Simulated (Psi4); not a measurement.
**InCl (SMILES [Cl][In]) at BHLYP/def2-TZVPPD (core potential)**

What is the vertical ionisation energy of InCl at BHLYP/def2-TZVPPD (core potential)? 

The calculation is run with Psi4 1.11.

1 further run of the same task is left out (it didn't finish).

**Experimental background.**

These values, all taken from reference works, describe free InCl in the gas phase, not solid indium(I) chloride. In the ¹Σ ground state the bond length is 2.4012 Å [4]. Microwave spectroscopy gives Bₑ = 0.1090580 cm⁻¹ for ¹¹⁵In³⁵Cl in the X ¹Σ⁺ state [3], which corresponds to the same bond length. The harmonic wavenumber ωₑ of that state, from electronic band spectra, is 317.4 cm⁻¹ [3], to be compared with a computed harmonic value. In the excited A ³Π₀⁺ state the bond is shorter and stiffer: band spectra give rₑ = 2.333 Å, Bₑ = 0.1155 cm⁻¹ and ωₑ = 340.3 cm⁻¹ [3].

The dissociation energy D₀ of ¹¹⁵In³⁵Cl is given as 428 kJ/mol [1] and, from thermochemical data with spectroscopic evidence, as 4.44 eV [3], which is the same energy in other units. Another compilation gives 435 kJ/mol for the bond strength [2]. The difference of 7 kJ/mol is smaller than the effect of spin-orbit coupling, which lowers the separated atoms, chiefly indium, more than the molecule. A calculation that omits it overestimates the dissociation energy by roughly 20 kJ/mol (0.2 eV), before any other error.

The first ionisation energy is listed as 9.51 eV, a value that its source marks as less certain [6], while photoelectron spectroscopy gives a vertical value of 9.75 eV [3]. The latter is the one to set beside an energy difference computed at the geometry of the neutral molecule. In the ultraviolet, molecular absorption spectrometry uses a wavelength of 267.2 nm [5].

Microwave spectroscopy gives nuclear quadrupole coupling constants e²Qq of −657 MHz at indium and −13.7 MHz at chlorine [7]. A second compilation lists 657.48 MHz for ¹¹⁵In [8], which matches the microwave result in magnitude but not in sign, and is best read as a magnitude. The chlorine coupling is far weaker than in a free chlorine atom, as expected for a strongly ionic bond.

Sources

[1] a printed reference work, on Group 13 diatomic hydrides and halides
[2] a printed reference work, on melting points, boiling points and bond dissociation energies
[3] a printed reference work, on spectroscopic constants of diatomic indium halides
[4] a printed reference work, on bond properties of heteronuclear diatomic molecules
[5] a printed reference work, on molecular absorption spectrometry of diatomic metal halides
[6] a printed reference work, on gas-phase ionization energies and ion thermochemistry of chlorine compounds
[7] a printed reference work, on nuclear quadrupole coupling in group III compounds
[8] a printed reference work, on nuclear quadrupole resonance data for metal compounds

The runs below aren't set against these values.

## (1) The system as given

InCl has 2 atoms, charge 0, and is taken as a singlet. As SMILES, `[Cl][In]`. Geometry: relaxed at PBE0-D4/def2-TZVP.

Bond lengths: Cl1–In2 2.414 Å.

## (2) The energy at BHLYP/def2-TZVPPD (core potential)

clin.xyz

```xyz
2
ClIn
Cl     0.000000     0.000000    -0.013930
In     0.000000     0.000000     2.399590
```

job.py

```python
import psi4

psi4.set_memory('2200 MB')
psi4.set_num_threads(1)
psi4.set_output_file('output.dat', False)

with open('clin.xyz') as f:
    atoms = ''.join(f.readlines()[2:])
molecule = psi4.geometry('0 1\n' + atoms + 'symmetry c1')

psi4.set_options({
    'basis': 'def2-TZVPPD',
    'reference': 'rks',
    'puream': True,
    'e_convergence': 1e-09,
    'd_convergence': 1e-08,
    'scf_type': 'pk',
    'dft_radial_points': 99,
    'dft_spherical_points': 590,
})

E = psi4.energy("BHHLYP")
print(f'BHHLYP energy: {E:.10f} Eh')
```

The run is started by

```
$ python job.py
```

output.dat:

```text
[...]
    !!!  WARNING: ECP capability is in beta. Please check occupations closely.  !!!
[...]
  Running in c1 symmetry.
[...]
  Nuclear repulsion =   78.274165620831809
[...]
  Multiplicity = 1
[...]
  Nalpha       = 19
  Nbeta        = 19
[...]
    Number of basis functions: 107
[...]
   @RKS iter   1:  -650.22148679432973   -9.30027e-01   5.45679e-03 ADIIS/DIIS
[...]
   @RKS iter  11:  -650.35670333280768   -2.84217e-12   1.32893e-09 DIIS
[...]
    Orbital Energies [Eh]
    ---------------------
    Doubly Occupied:
       1A   -102.739357     2A     -9.827000     3A     -7.474665
       4A     -7.473258     5A     -7.473258     6A     -4.961516
       7A     -3.308403     8A     -3.308403     9A     -3.302011
      10A     -0.901853    11A     -0.882230    12A     -0.882230
      13A     -0.876623    14A     -0.876623    15A     -0.844295
      16A     -0.436619    17A     -0.349273    18A     -0.349273
      19A     -0.299920
[...]
  @RKS Final Energy:  -650.35670333280768
   => Energetics <=
    Nuclear Repulsion Energy =             78.2741656208318091
    One-Electron Energy =               -1127.5869443450953895
    Two-Electron Energy =                 422.2090578002196253
    DFT Exchange-Correlation Energy =     -23.2529824087637351
    Empirical Dispersion Energy =           0.0000000000000000
    VV10 Nonlocal Energy =                  0.0000000000000000
    Total Energy =                       -650.3567033328076832
[...]
 Multipole Moments:
 ------------------------------------------------------------------------------------
     Multipole            Electronic (a.u.)      Nuclear  (a.u.)        Total (a.u.)
 ------------------------------------------------------------------------------------
 L = 1.  Multiply by 2.5417464519 to convert [e a0] to [Debye]
 Dipole X            :          0.0000000            0.0000000            0.0000000
 Dipole Y            :         -0.0000000            0.0000000           -0.0000000
 Dipole Z            :         38.5455486          -37.0969316            1.4486170
 Magnitude           :                                                    1.4486170
[...]
```

The script printed:

```text
BHHLYP energy: -650.3567033328 Eh
```

It took 9.9 s on 1 thread of AMD EPYC 7R43 (Zen 3), shared host; peak memory 0.74 GiB.

## (3) The doublet cation

run.py

```python
import numpy as np
from ase.calculators.psi4 import Psi4
from ase import Atoms

mol = Atoms(['Cl', 'In'], positions=[
    [0.000000, 0.000000, -0.013930],
    [0.000000, 0.000000, 2.399590],
])
calc = Psi4(atoms=mol, method='bhhlyp', basis='def2-TZVPPD', memory='2200MB', num_threads=1, charge=1, multiplicity=2, label='calc', reference='uks')
calc.psi4.set_options({'puream': True, 'e_convergence': 1e-09, 'd_convergence': 1e-08, 'scf_type': 'pk', 'dft_radial_points': 99, 'dft_spherical_points': 590, 'maxiter': 100})
mol.calc = calc

print(f'energy: {mol.get_potential_energy():.6f} eV')
```

The run is started by

```
$ python run.py
```

calc.dat:

```text
[...]
    !!!  WARNING: ECP capability is in beta. Please check occupations closely.  !!!
[...]
  Running in c1 symmetry.
[...]
  Nuclear repulsion =   78.274165620831809
[...]
  Multiplicity = 2
[...]
  Nalpha       = 19
  Nbeta        = 18
[...]
    Number of basis functions: 107
[...]
   @UKS iter   1:  -649.92559688292545   -6.34137e-01   4.38316e-03 DIIS/ADIIS
[...]
   @UKS iter  13:  -650.00894377806003   -2.50111e-12   2.77385e-09 DIIS
[...]
   @S^2 Observed:                7.664329594E-01
[...]
    Orbital Energies [Eh]
    ---------------------
    Alpha Occupied:
       1A   -103.018311     2A    -10.102322     3A     -7.760023
       4A     -7.745833     5A     -7.745833     6A     -5.241093
       7A     -3.586899     8A     -3.586899     9A     -3.583204
      10A     -1.179902    11A     -1.158839    12A     -1.158839
      13A     -1.156102    14A     -1.156102    15A     -1.118241
      16A     -0.705358    17A     -0.596736    18A     -0.596736
      19A     -0.573030
    Alpha Virtual:
      20A     -0.262477    21A     -0.262477    22A     -0.187588
      23A     -0.118187    24A     -0.076345    25A     -0.076329
[...]
  @UKS Final Energy:  -650.00894377806003
   => Energetics <=
    Nuclear Repulsion Energy =             78.2741656208318091
    One-Electron Energy =               -1117.3434053351311377
    Two-Electron Energy =                 412.1639371955748743
    DFT Exchange-Correlation Energy =     -23.1036412593356530
    Empirical Dispersion Energy =           0.0000000000000000
    VV10 Nonlocal Energy =                  0.0000000000000000
    Total Energy =                       -650.0089437780601429
[...]
 Multipole Moments:
 ------------------------------------------------------------------------------------
     Multipole            Electronic (a.u.)      Nuclear  (a.u.)        Total (a.u.)
 ------------------------------------------------------------------------------------
 L = 1.  Multiply by 2.5417464519 to convert [e a0] to [Debye]
 Dipole X            :          0.0000006            0.0000000            0.0000006
 Dipole Y            :         -0.0000004            0.0000000           -0.0000004
 Dipole Z            :         38.3268626          -37.0969316            1.2299310
 Magnitude           :                                                    1.2299310
[...]
```

On the terminal:

```text
energy: -17687.644288 eV
```

Run time: 15 s. Hardware: 1 thread of AMD EPYC 7R43 (Zen 3), shared host; peak memory 0.76 GiB.

## (4) Results

At BHLYP/def2-TZVPPD (core potential):

| quantity | value |
| --- | --- |
| singlet InCl: total energy | -650.35670 Eh |
| singlet InCl: dipole moment | 3.68 D |
| singlet InCl: HOMO energy | -8.16 eV |
| singlet InCl: LUMO energy | -1.24 eV |
| singlet InCl: HOMO–LUMO gap | 6.93 eV |
| doublet cation: total energy | -650.00894 Eh |
| doublet cation: HOMO energy (highest over α and β) | -15.59 eV |
| doublet cation: LUMO energy (lowest over α and β) | -10.80 eV |
| doublet cation: ⟨S²⟩ | 0.766 |
| vertical ionisation energy (to the doublet cation) | 9.463 eV |

**Reading.** The vertical ionisation energy comes to 9.46 eV (218 kcal/mol). −ε(HOMO) before ionisation, 8.16 eV, is 1.30 eV below this ionisation energy.
